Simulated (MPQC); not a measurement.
**A workflow on doublet [SiH4]+**

Wanted: the energy (doublet [SiH4]+, UHF/STO-3G), then a single-point energy (singlet SiH4, HF/3-21G), then a single-point energy (singlet SiH4, HF/6-31G), then a single-point energy (singlet SiH4, HF/6-31G*), then a single-point energy (singlet SiH4, HF/6-31G**), then the energy (singlet SiH4, HF/6-311G**) of H4Si. 

Program for the calculation: MPQC 2.3.1.

3 further runs of the same task are left out: 3 set aside as unsound or not needed. Runs told in other sessions of the task aren't counted.

**Experimental background.**

All values here are for the gas-phase molecule and come from reference works, so they suit general comparison rather than fine tests. The Si–H bond length is given as 1.480 ± 0.005 Å [3], with 1.479 Å [1] and 1.481 Å [2] beside it.

The vibrational fundamentals include the symmetric stretch ν₁ (a₁) at 2187.0 cm⁻¹, the antisymmetric stretch ν₃ (t₂) at 2190.6 cm⁻¹ and the bend ν₄ (t₂) at 914.2 cm⁻¹ [7]. Anharmonicity puts the observed stretches roughly 80 cm⁻¹ below harmonic frequencies, far more than the gap between the two.

The standard enthalpy of formation of the gas is 34.3 kJ/mol [4]; another compilation gives 8.2 kcal/mol at 298.15 K [6], which is the same value within rounding. Relative to a static reaction energy from solid silicon and H₂, zero-point motion raises the enthalpy by about 20 kJ/mol, and thermal terms at room temperature lower it by about 10 kJ/mol.

The first ionisation energy is 11.00 ± 0.02 eV [10]. This corresponds to the adiabatic threshold; vertical ionisation lies more than 1 eV higher, because the cation distorts strongly from the tetrahedral shape.

For the Si 2p core level, Rydberg series limits in soft X-ray absorption lie at 107.2 eV (2p₃/₂) and 107.8 eV (2p₁/₂) [9]. The difference of 0.6 eV is the spin-orbit splitting. Photoelectron spectroscopy gives a Si 2p binding energy of 107.1 eV [12], slightly below both limits.

Gas-kinetic measurements give Arrhenius activation energies for hydrogen abstraction. For attack by CF₃ they are 4.9 kcal/mol with SiH₄ and 6.0 kcal/mol with SiD₄; for CH₃ they are 6.9 and 8.2 kcal/mol [8]. Deuteration thus raises the activation energy by 1.1 and 1.3 kcal/mol, in the direction expected from the lower zero-point energy of the Si–D bond. These are fitted rate parameters, not classical barrier heights.

The remaining values are less secure. The bend ν₂ (e) is listed at 974.6 cm⁻¹ [7], a little above the usual value of about 970 cm⁻¹. Stretching frequencies of 2180 cm⁻¹ (symmetric) and 2183 cm⁻¹ (antisymmetric) [1] are old and several cm⁻¹ too low. A formation enthalpy of 30.54 kJ/mol [5] is likewise an older figure, below the now usual 34 kJ/mol. The average dipole polarizability of 5.44 × 10⁻²⁴ cm³ [11] is unusually high, the usual value being about 4.8 × 10⁻²⁴ cm³.

Sources

[1] a printed reference work, on XH stretching frequencies of simple hydrides
[2] a printed reference work, on equilibrium geometries of small hydride molecules
[3] a printed reference work, on bond lengths and angles of inorganic molecules
[4] a printed reference work, on standard thermodynamic data of inorganic substances
[5] a printed reference work, on standard thermochemical data of inorganic and organic substances
[6] a printed reference work, on standard thermochemical properties of inorganic compounds
[7] a printed reference work, on vibrational frequencies of small polyatomic molecules
[8] a printed reference work, on gas-phase hydrogen abstraction by radicals from silanes
[9] a printed reference work, on synchrotron absorption and photoionization spectroscopy of molecules
[10] a printed reference work, on ionisation energies of gas-phase atoms and small molecules
[11] a printed reference work, on average electric dipole polarizabilities of molecules
[12] a printed reference work, on core-level binding energies from photoelectron spectroscopy

The runs below aren't set against these values.

## (1) Starting point

[SiH4]+: 5 atoms, total charge +1, spin state doublet. SMILES of the parent species: `[H][Si]([H])([H])[H]`. The shape is that of a GFN2-xTB optimisation. That shape belongs to the parent species and isn't relaxed for this state.

Bond lengths: Si1–H2 1.461 Å, Si1–H3 1.461 Å, Si1–H4 1.461 Å, Si1–H5 1.461 Å. Angles: H2–Si1–H3 109.5°, H2–Si1–H4 109.5°, H2–Si1–H5 109.5°, H3–Si1–H4 109.5°, H3–Si1–H5 109.5°, H4–Si1–H5 109.5°.

## (2) The energy at UHF/STO-3G (run 1)

Input file input.in:

```
molecule<Molecule>: (
  symmetry = c1
  unit = bohr
  { atoms geometry } = {
    Si [ 0.00011338  -0.00007559   0.00017008 ]
    H  [ 0.02135391  -0.03671738   2.76066310 ]
    H  [ 2.59544435   0.02127832  -0.94063008 ]
    H  [ -1.31634542   2.26143525  -0.88008325 ]
    H  [ -1.30056621  -2.24592060  -0.94011985 ]
  }
)
basis<GaussianBasisSet>: (
  name = "STO-3G"
  molecule = $:molecule
  basisdir = "."
  puream = yes
)
mpqc: (
  checkpoint = no
  savestate = no
  restart = no
  do_energy = yes
  do_gradient = no
  optimize = no
  mole<UHF>: (
    molecule = $:molecule
    basis = $:basis
    total_charge = 1
    multiplicity = 2
    memory = 1000000000
    print_evals = yes
    print_npa = yes
    maxiter = 70
    value_accuracy = 1e-08
    guess_wavefunction<ExtendedHuckelWfn>: (
      molecule = $:molecule
      total_charge = 1
      multiplicity = 2
      basis<GaussianBasisSet>: (
        name = "STO-3G"
        molecule = $:molecule
      )
    )
  )
)
```

The basis set STO-3G is read from a file made from the Basis Set Exchange's data (not shown).

Launch:

```bash
$ mpqc -o input.out input.in
```

The program printed:

```text
MPQC: Massively Parallel Quantum Chemistry
                                   Version 2.3.1

  Using IntegralV3 by default for molecular integrals evaluation

  USCF::init: total charge = 1

  alpha = [ 9 ]
  beta  = [ 8 ]

  Molecular formula H4Si

  The following keywords in "input.in" were ignored:
    mpqc:mole:guess_wavefunction:multiplicity

  MPQC options:
    matrixkit     = <ReplSCMatrixKit>
    restart       = no
    checkpoint    = no
    savestate     = no
    do_energy     = yes
    do_gradient   = no
    optimize      = no
    write_pdb     = no
    print_mole    = yes
    print_timings = yes

  SCF::compute: energy accuracy = 1.0000000e-08

  nuclear repulsion energy =   21.6157469602

  Using guess wavefunction as starting vector
      Using symmetric orthogonalization.
      n(basis):            13
      Maximum orthogonalization residual = 1.96437
      Minimum orthogonalization residual = 0.280983
      docc = [ 8]
      socc = [ 1]

  Using symmetric orthogonalization.
  n(basis):            13
  Maximum orthogonalization residual = 1.96437
  Minimum orthogonalization residual = 0.280983
  Beginning iterations.  Basis is STO-3G.
  iter     1 energy = -250.2441633431 delta = 7.82467e-01
  iter     2 energy = -286.9867416630 delta = 5.44301e-01
  iter     3 energy = -287.4134023707 delta = 1.22387e-01
  iter     4 energy = -287.4811511016 delta = 3.97375e-02
  iter     5 energy = -287.4979409778 delta = 1.82467e-02
  iter     6 energy = -287.5021424912 delta = 7.26679e-03
  iter     7 energy = -287.5038460669 delta = 4.89787e-03
  iter     8 energy = -287.5046940326 delta = 3.74146e-03
  iter     9 energy = -287.5052436734 delta = 2.28465e-03
  iter    10 energy = -287.5048430345 delta = 1.87509e-03
  [... 50 further iterations ...]
  iter    61 energy = -287.5152106507 delta = 5.87873e-05
  iter    62 energy = -287.5152111359 delta = 1.72339e-05
  iter    63 energy = -287.5152110695 delta = 2.50901e-05
  iter    64 energy = -287.5152111921 delta = 1.86158e-05
  iter    65 energy = -287.5152111530 delta = 9.26699e-06
  iter    66 energy = -287.5152110697 delta = 5.54004e-06
  iter    67 energy = -287.5152111109 delta = 5.82741e-06
  iter    68 energy = -287.5152111017 delta = 5.01889e-06
  iter    69 energy = -287.5152111029 delta = 3.85160e-06
  iter    70 energy = -287.5152110774 delta = 5.15473e-06

  <S^2>exact = 0.750000
  <S^2>      = 0.758879

  total scf energy = -287.5152110774
ERROR: SC EXCEPTION RAISED:
terminate called after throwing an instance of 'sc::ToleranceExceeded'
```

It took 0.14 s on 1 thread of Arm Neoverse V2, shared host.

The run stopped without converging.

## (3) Singlet neutral SiH4: the energy at HF/3-21G (run 2)

input.in, as its differences from that of step 2:

```diff
@@ -12,3 +12,3 @@
 basis<GaussianBasisSet>: (
-  name = "STO-3G"
+  name = "3-21G"
   molecule = $:molecule
@@ -24,7 +24,6 @@
   optimize = no
-  mole<UHF>: (
+  mole<CLHF>: (
     molecule = $:molecule
     basis = $:basis
-    total_charge = 1
-    multiplicity = 2
+    total_charge = 0
     memory = 1000000000
@@ -36,4 +35,4 @@
       molecule = $:molecule
-      total_charge = 1
-      multiplicity = 2
+      total_charge = 0
+      multiplicity = 1
       basis<GaussianBasisSet>: (
```

The basis set 3-21G is read from a file made from the Basis Set Exchange's data (not shown).

Launch:

```bash
$ mpqc -o input.out input.in
```

The program printed:

```text
MPQC: Massively Parallel Quantum Chemistry
[...]
  CLSCF::init: total charge = 0
[...]
  nbasis = 21
[...]
  iter     1 energy = -288.7796997954 delta = 3.08328e-01
[...]
  LUMO is    10   A =   0.186565
  total scf energy = -289.6859928974
Value of the MolecularEnergy: -289.6859928974
[...]
      symmetry = c1
[...]
```

It took 0.12 s on 1 thread of Arm Neoverse V2, shared host.

## (4) Singlet neutral SiH4: the energy at HF/6-31G (run 3)

input.in, as its differences from that of step 3:

```diff
@@ -12,3 +12,3 @@
 basis<GaussianBasisSet>: (
-  name = "3-21G"
+  name = "6-31G"
   molecule = $:molecule
```

The basis set 6-31G is read from a file made from the Basis Set Exchange's data (not shown).

Launch:

```bash
$ mpqc -o input.out input.in
```

The program printed:

```text
MPQC: Massively Parallel Quantum Chemistry
[...]
  CLSCF::init: total charge = 0
[...]
  nbasis = 21
[...]
  iter     1 energy = -290.2291024373 delta = 3.17975e-01
[...]
  LUMO is    10   A =   0.170598
  total scf energy = -291.1725309428
Value of the MolecularEnergy: -291.1725309428
[...]
      symmetry = c1
[...]
```

Wall time 0.18 s (1 thread of Arm Neoverse V2, shared host).

Runs 4 to 5 aren't shown in full; the table further down has their settings and results.

## (5) Singlet neutral SiH4: a single-point energy at HF/6-311G(d,p) (run 6)

input.in, as its differences from that of step 4:

```diff
@@ -12,3 +12,3 @@
 basis<GaussianBasisSet>: (
-  name = "6-31G"
+  name = "6-311G**"
   molecule = $:molecule
```

The basis set 6-311G** is read from a file made from the Basis Set Exchange's data (not shown).

Launch:

```bash
$ mpqc -o input.out input.in
```

The program printed:

```text
MPQC: Massively Parallel Quantum Chemistry
[...]
  CLSCF::init: total charge = 0
[...]
  nbasis = 50
[...]
  iter     1 energy = -290.0913845843 delta = 8.63138e-02
[...]
  LUMO is    10   A =   0.138710
  total scf energy = -291.2527613881
Value of the MolecularEnergy: -291.2527613881
[...]
      symmetry = c1
[...]
```

It took 2.1 s on 1 thread of Arm Neoverse V2, shared host.

## (6) Overview of the runs

| run | level | partner | energy (Eh) | wall time |
| --- | --- | --- | --- | --- |
| 1 | UHF/STO-3G | cation | not converged | 0.14 s |
| 2 | HF/3-21G | base | -289.685993 | 0.12 s |
| 3 | HF/6-31G | base | -291.172531 | 0.18 s |
| 4 | HF/6-31G* (spherical functions) | base | -291.223706 | 0.22 s |
| 5 | HF/6-31G** (spherical functions) | base | -291.229749 | 0.54 s |
| 6 | HF/6-311G** | base | -291.252761 | 2.1 s |

## (7) Outcome

```
                                  quantity          value
 singlet neutral SiH4, run 6: total energy  -291.25276 Eh
  singlet neutral SiH4, run 6: HOMO energy      -13.29 eV
  singlet neutral SiH4, run 6: LUMO energy        3.77 eV
singlet neutral SiH4, run 6: HOMO–LUMO gap       17.07 eV
```

What this shows: The HOMO–LUMO gap runs from 17.07 eV (HF/6-311G**) to 18.34 eV (HF/3-21G). All runs together took 3.3 s, the longest 2.1 s. 1 of the 6 runs did not end normally.
